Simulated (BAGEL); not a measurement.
**AsH3 (arsine): a chain of runs**

Wanted: a single-point energy (HF/6-31G*), then the energy (NEVPT2(2,2)/6-31G*), then the energy (CASPT2(2,2)/6-31G*) of AsH3 (arsine). 

The calculation is run with BAGEL 1.2.2.

1 further run of the same task is left out (set aside as unsound or not needed).

**Experimental background.**

The values below, all compiled in reference works, refer to gaseous AsH₃ unless AsD₃ is named. The equilibrium As–H distance from microwave and infrared spectroscopy is 1.511 Å, with an equilibrium H–As–H angle of 92.1° [7]; this geometry is the direct counterpart of an optimised structure. Other compiled distances are 152 pm [6] and 1.5192 ± 0.002 Å, the latter being the lower end of a reported range [5]. Other values for the angle are 91.8° [8] and 91.6° [9]. A rotational constant of 3.723 cm⁻¹ is also listed [15], but it is an old value and lies below the usual B₀, near 3.75 cm⁻¹. The dipole moment is given as 0.22 D [13], which agrees with the usual value, and as 0.20 D [14], which is slightly low. The ⁷⁵As quadrupole coupling constant e²Qq is −160.1 ± 0.4 MHz in AsH₃ and −165.9 ± 0.4 MHz in AsD₃ [13]. Both are old values, and later work on AsH₃ gives a magnitude larger by roughly 2 to 3 MHz, well outside the quoted uncertainty.

The fundamentals of AsH₃ are listed as ν₁ = 2116, ν₂ = 905, ν₃ = 2123 and ν₄ = 1003 cm⁻¹ [13]. A second set, from infrared and Raman spectra of the gas, has ν₁ = 2122, ν₂ = 906 and ν₄ = 1005 cm⁻¹ [12]. For ν₁ the lower value is the closer to modern work, while both values of ν₄ are a few cm⁻¹ too high. For AsD₃ the fundamentals are ν₁ = 1523, ν₂ = 660, ν₃ = 1529 and ν₄ = 714 cm⁻¹ [13]. Anharmonicity matters most for the stretches: harmonic frequencies should lie above the observed ones by roughly 90 cm⁻¹ in AsH₃ and by about half as much in AsD₃. Ultraviolet photoelectron spectroscopy gives two sets of energies for ionisation from the 2a₁ orbital, which leaves the ion in its ²A₁ state. The adiabatic values are 9.89 ± 0.01 and 10.06 ± 0.03 eV, and the vertical ones 10.51 ± 0.01 and 10.58 ± 0.02 eV [11]. The adiabatic pair thus differs by 0.17 eV, far more than the stated uncertainties. For the ²E ion state the adiabatic and vertical energies are 11.9 ± 0.1 and 12.9 ± 0.1 eV [11]. The ultraviolet absorption of the neutral molecule has a maximum at 183 nm [10]. The enthalpy of formation from the elements at 298 K is 15.88 kcal/mol [1], also given as 15.9 kcal/mol [2]; at 0 K it is 17.70 kcal/mol [3]. The standard molar entropy at 298.15 K is 222.78 J/(mol K) [4]. The dissociation energy of the H₂As–H bond is listed as 319.2 kJ/mol [10], which is best read as a bond enthalpy near room temperature. A static well depth would be higher by roughly 20 kJ/mol, mainly because zero-point energy is lost when the bond breaks.

Sources

[1] a printed reference work, on standard thermochemical properties of inorganic compounds
[2] a printed reference work, on standard thermodynamic properties of elements and inorganic compounds
[3] a printed reference work, on standard thermochemical data for arsenic and barium compounds
[4] a printed reference work, on thermodynamic functions of common elements and compounds
[5] a printed reference work, on bonding and structure of organoarsenic and organoantimony compounds
[6] a printed reference work, on bonding and hybridisation in main-group hydrides
[7] a printed reference work, on gas-phase structures of small inorganic molecules
[8] a printed reference work, on bond lengths and angles of gas-phase molecules
[9] a printed reference work, on XH stretching frequencies of simple hydrides
[10] a printed reference work, on structure and properties of AH3 type molecules
[11] a printed reference work, on ultraviolet photoelectron ionization energies of small molecules
[12] a printed reference work, on spectroscopy and analysis of organoarsenic and related compounds
[13] a printed reference work, on properties of arsenic, antimony and bismuth trihydrides
[14] a printed reference work, on dipole moments and liquid properties of inorganic substances
[15] a printed reference work, on rotational constants and geometries of four-atomic molecules

The runs below aren't set against these values.

## (1) Starting point

AsH3: 4 atoms, total charge 0, spin state singlet. SMILES: `[AsH3]`. The As1–H2 distance was set to 4.261 Å, away from the relaxed value. At this shape a bond of the SMILES string is far longer than usual.

Bond lengths: As1–H3 1.522 Å, As1–H4 1.522 Å. Angles: H3–As1–H4 92.0°.

## (2) A single-point energy at HF/6-31G(d) (density fitting with svp-jkfit, spherical functions) (run 1)

input.json

```json
{ "bagel" : [

{
  "title" : "molecule",
  "basis" : "6-31gs.json",
  "df_basis" : "svp-jkfit",
  "angstrom" : false,
  "geometry" : [
    { "atom" : "As", "xyz" : [    -2.33202030,     0.43603919,    -5.43428542 ] },
    { "atom" : "H", "xyz" : [     0.66121517,     1.19109438,     2.00197586 ] },
    { "atom" : "H", "xyz" : [    -3.94244491,    -1.81859305,    -4.66497791 ] },
    { "atom" : "H", "xyz" : [    -0.15940218,    -1.26490330,    -6.24403306 ] }
  ]
},

{
  "title" : "hf"
},

{
  "title" : "print",
  "file" : "orbitals.molden",
  "orbitals" : true
}

]}
```

The basis set 6-31G* is read from a file made from the Basis Set Exchange's data (not shown).

Command:

```sh
$ BAGEL_NUM_THREADS=1 BAGEL input.json > input.out
```

Output:

```text
* using 1 threads per process

  ===============================================================
  ===============================================================

  *** Geometry ***

  { "atom" : "As", "xyz" : [     -2.332020,      0.436039,     -5.434285 ] },
  { "atom" : "H", "xyz" : [      0.661215,      1.191094,      2.001976 ] },
  { "atom" : "H", "xyz" : [     -3.942445,     -1.818593,     -4.664978 ] },
  { "atom" : "H", "xyz" : [     -0.159402,     -1.264903,     -6.244033 ] },

  Number of auxiliary basis functions:      320

  Since a DF basis is specified, we compute 2- and 3-index integrals:
    o Being stored without compression. Storage requirement is 0.004 GB

  Number of basis functions:       38
  Number of electrons      :       36

    * METHOD: MOLECULE                             0.06

  *** RHF ***

  === Nuclear Repulsion ===
    27.5236848956

      * DIIS with orbital gradients will be used.

  === RHF iteration (6-31gs.json) ===
      0      -2235.20378619          0.01767981           0.01
      1      -2235.18135547          0.02143809           0.01
      2      -2235.36963537          0.00616454           0.01
      3      -2235.38070753          0.00224235           0.01
      4      -2235.38157375          0.00125018           0.01
      5      -2235.38208350          0.00015661           0.01
      6      -2235.38209281          0.00005735           0.01
      7      -2235.38209386          0.00001968           0.01
      8      -2235.38209412          0.00000358           0.01
      9      -2235.38209413          0.00000120           0.01
     10      -2235.38209413          0.00000036           0.01
     11      -2235.38209413          0.00000009           0.01
     12      -2235.38209413          0.00000001           0.01
     13      -2235.38209413          0.00000001           0.01
    * SCF iteration converged.

    * Permanent dipole moment:
           (    0.451641,     0.405233,     1.224130) a.u.

    * METHOD: HF                                   0.19

    * METHOD: PRINT                                0.00

  ===============================================================
```

Wall time 0.4 s (1 thread of INTEL XEON PLATINUM 8581C at 2.30GHz (Emerald Rapids), shared host); peak memory 0.15 GiB.

## (3) A single-point energy at NEVPT2(2,2)/6-31G(d) (density fitting with svp-jkfit, spherical functions) (run 2)

input.json

```json
{ "bagel" : [

{
  "title" : "molecule",
  "basis" : "6-31gs.json",
  "df_basis" : "svp-jkfit",
  "geometry" : [
    { "atom" : "As", "xyz" : [ -2.33202030,  0.43603919, -5.43428542 ] },
    { "atom" : "H", "xyz" : [  0.66121517,  1.19109438,  2.00197586 ] },
    { "atom" : "H", "xyz" : [ -3.94244491, -1.81859305, -4.66497791 ] },
    { "atom" : "H", "xyz" : [ -0.15940218, -1.26490330, -6.24403306 ] }
  ]
},
{
  "title" : "hf"
},
{
  "title" : "nevpt2",
  "nstate" : 1,
  "nact" : 2,
  "nclosed" : 17,
  "nspin" : 0,
  "active" : [18, 19],
  "maxiter" : 200,
  "natocc" : true,
  "ncore" : 9
},
{
  "title" : "print",
  "file" : "orbitals.molden",
  "orbitals" : true
}

]}
```

The basis set 6-31G* is read from a file made from the Basis Set Exchange's data (not shown).

Command:

```sh
$ BAGEL_NUM_THREADS=1 BAGEL input.json > input.out
```

Output:

```text
* using 1 threads per process

  ===============================================================
  ===============================================================

  *** Geometry ***

  { "atom" : "As", "xyz" : [     -2.332020,      0.436039,     -5.434285 ] },
  { "atom" : "H", "xyz" : [      0.661215,      1.191094,      2.001976 ] },
  { "atom" : "H", "xyz" : [     -3.942445,     -1.818593,     -4.664978 ] },
  { "atom" : "H", "xyz" : [     -0.159402,     -1.264903,     -6.244033 ] },

  Number of auxiliary basis functions:      320

  Since a DF basis is specified, we compute 2- and 3-index integrals:
    o Being stored without compression. Storage requirement is 0.004 GB

  Number of basis functions:       38
  Number of electrons      :       36

    * METHOD: MOLECULE                             0.06

  *** RHF ***

  === Nuclear Repulsion ===
    27.5236848956

      * DIIS with orbital gradients will be used.

  === RHF iteration (6-31gs.json) ===
      0      -2235.20378619          0.01767981           0.01
      1      -2235.18135547          0.02143809           0.01
      2      -2235.36963537          0.00616454           0.01
      3      -2235.38070753          0.00224235           0.01
      4      -2235.38157375          0.00125018           0.01
      5      -2235.38208350          0.00015661           0.01
      6      -2235.38209281          0.00005735           0.01
      7      -2235.38209386          0.00001968           0.01
      8      -2235.38209412          0.00000358           0.01
      9      -2235.38209413          0.00000120           0.01
     10      -2235.38209413          0.00000036           0.01
     11      -2235.38209413          0.00000009           0.01
     12      -2235.38209413          0.00000001           0.01
     13      -2235.38209413          0.00000001           0.01
    * SCF iteration converged.

    * Permanent dipole moment:
           (    0.451641,     0.405233,     1.224130) a.u.

    * METHOD: HF                                   0.19

    * freezing 9 orbitals
  ---------------------------
      CASSCF calculation
  ---------------------------

    ==== Active orbitals : =====
         Orbital 18
         Orbital 19
    ============================

    * nstate   :      1
    * nclosed  :     17
    * nact     :      2
    * nvirt    :     19
  === CASSCF iteration (6-31gs.json) ===

    * Using the second-order algorithm

      0  0     -2235.52038916     1.13e-02      0.00

      1  0     -2235.53570981     4.08e-04      0.04

      2  0     -2235.53572978     4.24e-05      0.04

      3  0     -2235.53572993     6.34e-06      0.05

      4  0     -2235.53572994     9.63e-07      0.04

      5  0     -2235.53572994     1.47e-07      0.04

      6  0     -2235.53572994     2.23e-08      0.03

      7  0     -2235.53572994     3.41e-09      0.03

    * Second-order optimization converged. *

     guess   0:   closed 1.                   open ..

  === FCI iteration ===

      0  0     -2235.36456919     9.48e-02      0.00
      1  0     -2235.53382872     1.32e-02      0.00
      2  0 *   -2235.53572994     5.62e-16      0.00

     * ci vector, state   0, <S^2> = 0.0000
       2.     0.7403660481
       .2    -0.6722039236

  === DF-NEVPT2 calculation ===

    * 3-index integral transformation done
    * assembly done

      NEVPT2 correlation energy:   -0.2408982006      0.01

          (+0)     -0.2108942685
          (+0)'    -0.0072426712
          (+1)     -0.0051887958
          (+1)'    -0.0000000000
          (+2)     -0.0000114112
          (-1)     -0.0175529277
          (-1)'     0.0000000000
          (-2)     -0.0000081262

      NEVPT2 total energy:       -2235.7766281363

    * METHOD: NEVPT2                               0.33

    * METHOD: PRINT                                0.00

  ===============================================================
```

Run time: 0.72 s. Hardware: 1 thread of INTEL XEON PLATINUM 8581C at 2.30GHz (Emerald Rapids), shared host; peak memory 0.15 GiB.

## (4) The energy at CASPT2(2,2)/6-31G(d) (density fitting with svp-jkfit, spherical functions) (run 3)

input.json

```json
{ "bagel" : [

{
  "title" : "molecule",
  "basis" : "6-31gs.json",
  "df_basis" : "svp-jkfit",
  "angstrom" : "false",
  "geometry" : [
    { "atom" : "As", "xyz" : [    -2.33202030,     0.43603919,    -5.43428542 ] },
    { "atom" : "H", "xyz" : [     0.66121517,     1.19109438,     2.00197586 ] },
    { "atom" : "H", "xyz" : [    -3.94244491,    -1.81859305,    -4.66497791 ] },
    { "atom" : "H", "xyz" : [    -0.15940218,    -1.26490330,    -6.24403306 ] }
  ]
},

{ "title" : "hf" },

{ "title" : "casscf", "nstate" : 1, "nact" : 2, "nclosed" : 17, "active" : [18, 19], "maxiter" : 200, "natocc" : "true" },

{ "title" : "print", "file" : "orbitals.molden", "orbitals" : "true" },

{ "title" : "smith", "method" : "caspt2", "ms" : "true", "xms" : "true", "sssr" : "true", "shift" : 0.2, "shift_imag" : "true", "ncore" : 9 }

]}
```

The basis set 6-31G* is read from a file made from the Basis Set Exchange's data (not shown).

Command:

```sh
$ BAGEL_NUM_THREADS=1 BAGEL input.json > input.out
```

Output:

```text
* using 1 threads per process

  ===============================================================
  ===============================================================

  *** Geometry ***

  { "atom" : "As", "xyz" : [     -2.332020,      0.436039,     -5.434285 ] },
  { "atom" : "H", "xyz" : [      0.661215,      1.191094,      2.001976 ] },
  { "atom" : "H", "xyz" : [     -3.942445,     -1.818593,     -4.664978 ] },
  { "atom" : "H", "xyz" : [     -0.159402,     -1.264903,     -6.244033 ] },

  Number of auxiliary basis functions:      320

  Since a DF basis is specified, we compute 2- and 3-index integrals:
    o Being stored without compression. Storage requirement is 0.004 GB

  Number of basis functions:       38
  Number of electrons      :       36

    * METHOD: MOLECULE                             0.06

  *** RHF ***

  === Nuclear Repulsion ===
    27.5236848956

      * DIIS with orbital gradients will be used.

[... 6 lines left out ...]
    * SCF iteration converged.
[... 1 line left out ...]
    * Permanent dipole moment:
[... 27 lines left out ...]
    * Second-order optimization converged. *
[... 9 lines left out ...]
     * ci vector, state   0, <S^2> = 0.0000
[... 16 lines left out ...]
    * Zeroth order energy : state  0       -0.3405561498

    * CASPT2 iteration is performed using orthogonal basis

      -------------------------------------------  CASPT2 iteration  ---------------------------------------------------
       #      aibj      arbs      arbi      airj      risj      airs      arst      rist         Etot      error   time
      ------------------------------------------------------------------------------------------------------------------

       0  -0.21016  -0.00001  -0.01913  -0.00564  -0.00002  -0.00699  -0.00000   0.00000   -0.2419414  0.0005443   0.01
       1  -0.21016  -0.00001  -0.01913  -0.00564  -0.00002  -0.00701  -0.00000   0.00000   -0.2419747  0.0000295   0.00
       2  -0.21016  -0.00001  -0.01913  -0.00564  -0.00002  -0.00701  -0.00000  -0.00000   -0.2419749  0.0000018   0.00
       3  -0.21016  -0.00001  -0.01913  -0.00564  -0.00002  -0.00701  -0.00000  -0.00000   -0.2419749  0.0000003   0.00

      ------------------------------------------------------------------------------------------------------------------

    * CASPT2 energy : state  0    -2235.7789262884
        w/o shift correction      -2235.7777047886
        reference weight              0.9408994016

    * METHOD: SMITH                                0.04

  ===============================================================
```

Wall time 0.75 s (1 thread of INTEL XEON PLATINUM 8581C at 2.30GHz (Emerald Rapids), shared host); peak memory 0.15 GiB.

## (5) Results

| quantity | value |
| --- | --- |
| run 1, HF/6-31G*: total energy | -2235.38209 Eh |
| run 1, HF/6-31G*: dipole moment | 3.47 D |
| run 1, HF/6-31G*: HOMO energy | -6.81 eV |
| run 1, HF/6-31G*: LUMO energy | -2.66 eV |
| run 1, HF/6-31G*: HOMO–LUMO gap | 4.15 eV |
| run 2, NEVPT2(2,2)/6-31G*: total energy | -2235.77663 Eh |
| run 3, CASPT2(2,2)/6-31G*: total energy | -2235.77893 Eh |

What this shows: One bond (run 1, HF/6-31G*) is far stretched, which a spin-restricted single reference describes badly; a broken-symmetry solution may lie lower.
